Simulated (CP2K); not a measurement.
# Pade/SZV-MOLOPT-SR-GTH (core potential) run of HI (hydrogen iodide), part 2 of 2

CP2K 2026.2. Earlier steps stand in the parts before.

### 3 The doublet anion, same level

Contents of molecule.inp:

```
&FORCE_EVAL
  METHOD QUICKSTEP
  &DFT
    BASIS_SET_FILE_NAME BASIS_MOLOPT
    POTENTIAL_FILE_NAME GTH_POTENTIALS
    CHARGE -1
    MULTIPLICITY 2
    UKS T
    &QS
      METHOD GPW
      EPS_DEFAULT 1.0E-10
    &END QS
    &MGRID
      CUTOFF 400
      REL_CUTOFF 50
      NGRIDS 4
    &END MGRID
    &POISSON
      PERIODIC NONE
      POISSON_SOLVER WAVELET
    &END POISSON
    &SCF
      SCF_GUESS ATOMIC
      EPS_SCF 1.0E-06
      MAX_SCF 150
      ADDED_MOS 3
      &DIAGONALIZATION
        ALGORITHM STANDARD
      &END DIAGONALIZATION
      &MIXING
        METHOD DIRECT_P_MIXING
        ALPHA 0.4
      &END MIXING
    &END SCF
    &XC
      &XC_FUNCTIONAL PADE
      &END XC_FUNCTIONAL
    &END XC
    &PRINT
      &MOMENTS
        PERIODIC F
        REFERENCE COM
        MAX_MOMENT 1
      &END MOMENTS
      &MO ON
        ENERGIES T
        OCCUPATION_NUMBERS T
        NDIGITS 6
        &EACH
          QS_SCF 0
        &END EACH
        ADD_LAST NUMERIC
      &END MO
      &HIRSHFELD OFF
      &END HIRSHFELD
    &END PRINT
  &END DFT
  &SUBSYS
    &CELL
      ABC [angstrom] 11.4 11.4 11.4
      PERIODIC NONE
    &END CELL
    &COORD
      UNIT bohr
      I     -1.2923837     0.4644947    -0.6542232
      H      1.2923837    -0.4644947     0.6542232
    &END COORD
    &TOPOLOGY
      &CENTER_COORDINATES
      &END CENTER_COORDINATES
    &END TOPOLOGY
    &KIND I
      BASIS_SET SZV-MOLOPT-SR-GTH-q7
      POTENTIAL GTH-PADE-q7
    &END KIND
    &KIND H
      BASIS_SET SZV-MOLOPT-SR-GTH-q1
      POTENTIAL GTH-PADE-q1
    &END KIND
  &END SUBSYS
&END FORCE_EVAL

&GLOBAL
  PROJECT_NAME molecule
  RUN_TYPE ENERGY
  PRINT_LEVEL MEDIUM
&END GLOBAL
```

Started as:

```console
$ OMP_NUM_THREADS=1 cp2k.psmp -i molecule.inp > molecule.out 2>&1
```

The program printed:

```text
CP2K| version string:                                       CP2K version 2026.2
 CP2K| Input file name                                              molecule.inp

 GLOBAL| Basis set file name                                        BASIS_MOLOPT
 GLOBAL| Potential file name                                      GTH_POTENTIALS
 GLOBAL| Coordinate file name                                      __STD_INPUT__
 GLOBAL| Method name                                                        CP2K
 GLOBAL| Project name                                                   molecule
 GLOBAL| Run type                                                         ENERGY
 GLOBAL| FFT library                                                       FFTW3
 GLOBAL| Diagonalization library                                       ScaLAPACK
 GLOBAL| Global print level                                               MEDIUM
 GLOBAL| Total number of message passing processes                             1
 GLOBAL| Number of threads for this process                                    1
 GLOBAL| CPU model name                          AMD EPYC 9R45 96-Core Processor

 CELL| Volume [angstrom^3]:                                          1481.544000
 CELL| Vector a [angstrom]:      11.400     0.000     0.000   |a| =    11.400000
 CELL| Vector b [angstrom]:       0.000    11.400     0.000   |b| =    11.400000
 CELL| Vector c [angstrom]:       0.000     0.000    11.400   |c| =    11.400000
 CELL| Angle (b,c), alpha [degree]:                                    90.000000
 CELL| Angle (a,c), beta  [degree]:                                    90.000000
 CELL| Angle (a,b), gamma [degree]:                                    90.000000
 CELL| Numerically orthorhombic:                                             YES
 CELL| Periodicity                                                          NONE

 GENERATE|  Preliminary Number of Bonds generated:                             0
 GENERATE|  Achieved consistency in connectivity generation.

 *** WARNING in qs_environment.F:2191 :: More ADDED_MOs requested for beta ***
 *** spin than available.                                                  ***

 *** WARNING in qs_environment.F:2210 :: More added MOs requested than     ***
 *** available. The full set of unoccupied MOs will be used. Use           ***
 *** 'ADDED_MOS -1' to always use all available MOs and to get rid of this ***
 *** warning.                                                              ***

 DFT| Spin unrestricted (spin-polarized) Kohn-Sham calculation               UKS
 DFT| Multiplicity                                                             2
 DFT| Number of spin states                                                    2
 DFT| Charge                                                                  -1
 DFT| Self-interaction correction (SIC)                                       NO
 DFT| Cutoffs: density                                              1.000000E-10
 DFT|          gradient                                             1.000000E-10
 DFT|          tau                                                  1.000000E-10
 DFT|          cutoff_smoothing_range                               0.000000E+00
 DFT| XC density smoothing                                                  NONE
 DFT| XC derivatives                                                          PW

 FUNCTIONAL| PADE:

 QS| Method:                                                                 GPW
 QS| Density plane wave grid type                        NON-SPHERICAL FULLSPACE
 QS| Number of grid levels:                                                    4
 QS| Density cutoff [a.u.]:                                                200.0
 QS| Multi grid cutoff [a.u.]: 1) grid level                               200.0
 QS|                           2) grid level                                66.7
 QS|                           3) grid level                                22.2
 QS|                           4) grid level                                 7.4
 QS| Grid level progression factor:                                          3.0
 QS| Relative density cutoff [a.u.]:                                        25.0
 QS| Interaction thresholds: eps_pgf_orb:                                1.0E-05
 QS|                         eps_filter_matrix:                          0.0E+00
 QS|                         eps_core_charge:                            1.0E-12
 QS|                         eps_rho_gspace:                             1.0E-10
 QS|                         eps_rho_rspace:                             1.0E-10
 QS|                         eps_gvg_rspace:                             1.0E-05
 QS|                         eps_ppl:                                    1.0E-02
 QS|                         eps_ppnl:                                   1.0E-07

 ATOMIC KIND INFORMATION

  1. Atomic kind: I                                     Number of atoms:       1

     Orbital Basis Set                                      SZV-MOLOPT-SR-GTH-q7

       Number of orbital shell sets:                                           1
       Number of orbital shells:                                               2
       Number of primitive Cartesian functions:                                5
       Number of Cartesian basis functions:                                    4
       Number of spherical basis functions:                                    4
       Norm type:                                                              2

       Atomic covalent radius [Angstrom]:                                  1.330

       Atomic van der Waals radius [Angstrom]:                             1.980

     GTH Potential information for                                   GTH-PADE-q7
       Gaussian exponent of the core charge distribution:               1.594388
       Electronic configuration (s p d ...):                               2   5

  2. Atomic kind: H                                     Number of atoms:       1

     Orbital Basis Set                                      SZV-MOLOPT-SR-GTH-q1

       Number of orbital shell sets:                                           1
       Number of orbital shells:                                               1
       Number of primitive Cartesian functions:                                5
       Number of Cartesian basis functions:                                    1
       Number of spherical basis functions:                                    1
       Norm type:                                                              2

       Atomic covalent radius [Angstrom]:                                  0.320

       Atomic van der Waals radius [Angstrom]:                             1.090

     GTH Potential information for                                   GTH-PADE-q1
       Gaussian exponent of the core charge distribution:              12.500000
       Electronic configuration (s p d ...):                                   1

 MOLECULE KIND INFORMATION

 All atoms are their own molecule, skipping detailed information

 TOTAL NUMBERS AND MAXIMUM NUMBERS

  Total number of            - Atomic kinds:                                   2
                             - Atoms:                                          2
                             - Shell sets:                                     2
                             - Shells:                                         3
                             - Primitive Cartesian functions:                 10
                             - Cartesian basis functions:                      5
                             - Spherical basis functions:                      5

  Maximum angular momentum of- Orbital basis functions:                        1
                             - Local part of the GTH pseudopotential:          2
                             - Non-local part of the GTH pseudopotential:      4

 MODULE QUICKSTEP: ATOMIC COORDINATES IN ANGSTROM

   Atom Kind Element         X             Y             Z       Z(eff)     Mass
      1    1 I    53      5.016100      5.945800      5.353800   7.0000 126.9045
      2    2 H     1      6.383900      5.454200      6.046200   1.0000   1.0079

 SCF PARAMETERS         Density guess:                                    ATOMIC
                        --------------------------------------------------------
                        max_scf:                                             150
                        max_scf_history:                                       0
                        max_diis:                                              4
                        --------------------------------------------------------
                        eps_scf:                                        1.00E-06
                        eps_scf_history:                                0.00E+00
                        eps_diis:                                       1.00E-01
                        eps_eigval:                                     1.00E-05
                        --------------------------------------------------------
                        level_shift [a.u.]:                             0.000000
                        added MOs                                         0    1
                        --------------------------------------------------------
                        Mixing method:                           DIRECT_P_MIXING
                        --------------------------------------------------------
                        No outer SCF

 PW_GRID| Information for grid number                                          1
 PW_GRID| Cutoff [a.u.]                                                    200.0
 PW_GRID| spherical cutoff:                                                   NO
 PW_GRID|   Bounds   1            -72      71                Points:         144
 PW_GRID|   Bounds   2            -72      71                Points:         144
 PW_GRID|   Bounds   3            -72      71                Points:         144
 PW_GRID| Volume element (a.u.^3)  0.3348E-02     Volume (a.u.^3)      9997.9546
 PW_GRID| Grid span                                                    FULLSPACE
 [... coarser grids ...]

 POISSON| Solver                                                         WAVELET
 POISSON| Wavelet| Scaling function                                           40
 POISSON| Periodicity                                                       NONE

 Extrapolation method: initial_guess

 Atomic guess: The first density matrix is obtained in terms of atomic orbitals
               and electronic configurations assigned to each atomic kind

 [... atomic calculations of the guess ...]

 Spin 1
 Re-scaling the density matrix to get the right number of electrons for spin 1
                  # Electrons              Trace(P)               Scaling factor
                            5                 4.000                        1.250

 Spin 2
 Re-scaling the density matrix to get the right number of electrons for spin 2
                  # Electrons              Trace(P)               Scaling factor
                            4                 4.000                        1.000

 Spin 1

 Number of electrons:                                                          5
 Number of occupied orbitals:                                                  5
 Number of molecular orbitals:                                                 5

 Spin 2

 Number of electrons:                                                          4
 Number of occupied orbitals:                                                  4
 Number of molecular orbitals:                                                 5

 Number of orbital functions:                                                  5
 Number of independent orbital functions:                                      5

 SCF WAVEFUNCTION OPTIMIZATION

  Step     Update method      Time    Convergence         Total energy    Change
  ------------------------------------------------------------------------------
     1 P_Mix/Diag. 0.40E+00    1.5     0.84555234       -12.1187162233 -1.21E+01
     2 P_Mix/Diag. 0.40E+00    1.3     0.50733141       -11.9928819964  1.26E-01
     3 P_Mix/Diag. 0.40E+00    1.3     0.30439884       -11.9192189988  7.37E-02
     4 P_Mix/Diag. 0.40E+00    1.3     0.18263931       -11.8760210708  4.32E-02
     5 P_Mix/Diag. 0.40E+00    1.3     0.10958358       -11.8505556868  2.55E-02
     6 P_Mix/Diag. 0.40E+00    1.3     0.06575015       -11.8354676214  1.51E-02
     7 DIIS/Diag.  0.12E-02    1.3     0.03945009       -11.8264921411  8.98E-03
     8 DIIS/Diag.  0.20E-03    1.2     0.00059370       -11.8131520228  1.33E-02
     9 DIIS/Diag.  0.37E-03    1.2     0.00038657       -11.8131519428  8.00E-08
    10 DIIS/Diag.  0.17E-05    1.3     0.00000141       -11.8131520551 -1.12E-07
    11 DIIS/Diag.  0.50E-06    1.2     0.00000050       -11.8131520551 -1.60E-12

  *** SCF run converged in    11 steps ***

  Electronic density on regular grids:         -8.9999999998        0.0000000002
  Core density on regular grids:                7.9999999984       -0.0000000016
  Total charge density on r-space grids:       -1.0000000014
  Total charge density g-space grids:          -1.0000000014

  Overlap energy of the core charge distribution:               0.00000071685047
  Self energy of the core charge distribution:                -26.09376823908373
  Core Hamiltonian energy:                                      6.69679482769735
  Hartree energy:                                              10.61160675129581
  Exchange-correlation energy:                                 -3.02778611182798

  Total energy:                                               -11.81315205506807

 MO| ALPHA EIGENVALUES AND OCCUPATION NUMBERS
 MO|
 MO|  Index      Eigenvalue [a.u.]        Eigenvalue [eV]             Occupation
 MO|      1              -0.275227              -7.489315               1.000000
 MO|      2               0.000890               0.024220               1.000000
 MO|      3               0.092272               2.510861               1.000000
 MO|      4               0.092272               2.510861               1.000000
 MO|      5               0.448058              12.192282               1.000000
 MO| Sum:                                                               5.000000
 MO| E(Fermi):            0.448058 a.u.         12.192282 eV

 MO| BETA EIGENVALUES AND OCCUPATION NUMBERS
 MO|
 MO|  Index      Eigenvalue [a.u.]        Eigenvalue [eV]             Occupation
 MO|      1              -0.259090              -7.050198               1.000000
 MO|      2               0.038372               1.044156               1.000000
 MO|      3               0.098749               2.687103               1.000000
 MO|      4               0.098749               2.687103               1.000000
 MO|      5               0.559332              15.220203               0.000000
 MO| Sum:                                                               4.000000
 MO| E(Fermi):            0.098749 a.u.          2.687103 eV
 MO| Band gap:            0.460583 a.u.         12.533100 eV

  Integrated spin density:                                          1.0000000000
  Integrated absolute spin density:                                 1.0000002943
  Ideal and single determinant S**2 :                    0.750000       0.750000

 !-----------------------------------------------------------------------------!
                     Mulliken Population Analysis

 #  Atom  Element  Kind  Atomic population (alpha,beta) Net charge  Spin moment
       1     I        1         4.000000     3.767244    -0.767244     0.232756
       2     H        2         1.000000     0.232756    -0.232756     0.767244
 # Total charge and spin        5.000000     4.000000    -1.000000     1.000000

 !-----------------------------------------------------------------------------!

 ELECTRIC/MAGNETIC MOMENTS
  Reference Point [Bohr]              9.49942303     11.22861329     10.12752621
  Charges
    Electronic=     -9.00000000    Core=     8.00000000    Total=    -1.00000000
  Dipoles are based on the traditional operator.
  Dipole moment [Debye]
    X= -0.8158366E+00 Y=  0.2932192E+00 Z= -0.4129882E+00  Total=      0.9602740

 ENERGY| Total FORCE_EVAL ( QS ) energy [hartree]            -11.813152055068068

 MEMORY| Estimated peak process memory [MiB]                                1057

 -------------------------------------------------------------------------------
 ----                             MULTIGRID INFO                            ----
 -------------------------------------------------------------------------------
 count for grid        1:            258          cutoff [a.u.]          200.00
 count for grid        2:            431          cutoff [a.u.]           66.67
 count for grid        3:            232          cutoff [a.u.]           22.22
 count for grid        4:            114          cutoff [a.u.]            7.41
 total gridlevel count  :           1035

 -------------------------------------------------------------------------------
 -                                                                             -
 -                                T I M I N G                                  -
 -                                                                             -
 -------------------------------------------------------------------------------
 SUBROUTINE                       CALLS  ASD         SELF TIME        TOTAL TIME
                                MAXIMUM       AVERAGE  MAXIMUM  AVERAGE  MAXIMUM
 CP2K                                 1  1.0    0.082    0.082   15.694   15.694
 qs_energies                          1  2.0    0.000    0.000   15.115   15.115
 scf_env_do_scf                       1  3.0    0.000    0.000   14.549   14.549
 scf_env_do_scf_inner_loop           11  4.0    0.001    0.001   14.549   14.549
 qs_ks_update_qs_env                 11  5.0    0.000    0.000   10.637   10.637
 rebuild_ks_matrix                   11  6.0    0.000    0.000   10.637   10.637
 qs_ks_build_kohn_sham_matrix        11  7.0    0.002    0.002   10.637   10.637
 fft_wrap_pw1pw2                    242  9.2    0.002    0.002    8.449    8.449
 fft_wrap_pw1pw2_200                104  9.8    1.169    1.169    8.034    8.034
 pw_poisson_solve                    11  8.0    0.531    0.531    5.954    5.954
 qs_rho_update_rho_low               12  5.0    0.000    0.000    4.303    4.303
 calculate_rho_elec                  24  6.0    0.146    0.146    4.303    4.303
 density_rs2pw                       24  7.0    0.001    0.001    4.069    4.069
 fft3d_s                            243 11.1    3.261    3.261    3.274    3.274
 pw_gather_s                        130 10.6    2.468    2.468    2.468    2.468
 -------------------------------------------------------------------------------

 -------------------------------------------------------------------------------
```

Run time: 17 s. Hardware: 1 thread of AMD EPYC 9R45 (Zen 5), shared host; peak memory 1.1 GiB.

### 4 Outcome

What follows sums up all 2 parts.

At Pade/SZV-MOLOPT-SR-GTH (core potential):

| quantity | value |
| --- | --- |
| singlet HI: total energy | -12.05848 Eh |
| singlet HI: dipole moment | 1.48 D |
| singlet HI: HOMO energy | -6.27 eV |
| singlet HI: LUMO energy | 1.54 eV |
| singlet HI: HOMO–LUMO gap | 7.81 eV |
| doublet anion: total energy | -11.81315 Eh |
| doublet anion: HOMO energy (highest over α and β) | 12.19 eV |
| doublet anion: LUMO energy (lowest over α and β) | 15.22 eV |
| doublet anion: ⟨S²⟩ | 0.750 |
| vertical electron affinity (to the doublet anion) | -6.676 eV |

The anion lies 6.68 eV (644 kJ/mol) above the neutral: the electron isn't bound at this level, and such a value depends on the basis. Without diffuse functions anions come out too high. In a minimal basis such a difference can be off by several eV, whatever the method. The HOMO (doublet anion) lies at positive energy, 12.19 eV; only total energies tell whether the electron is bound.
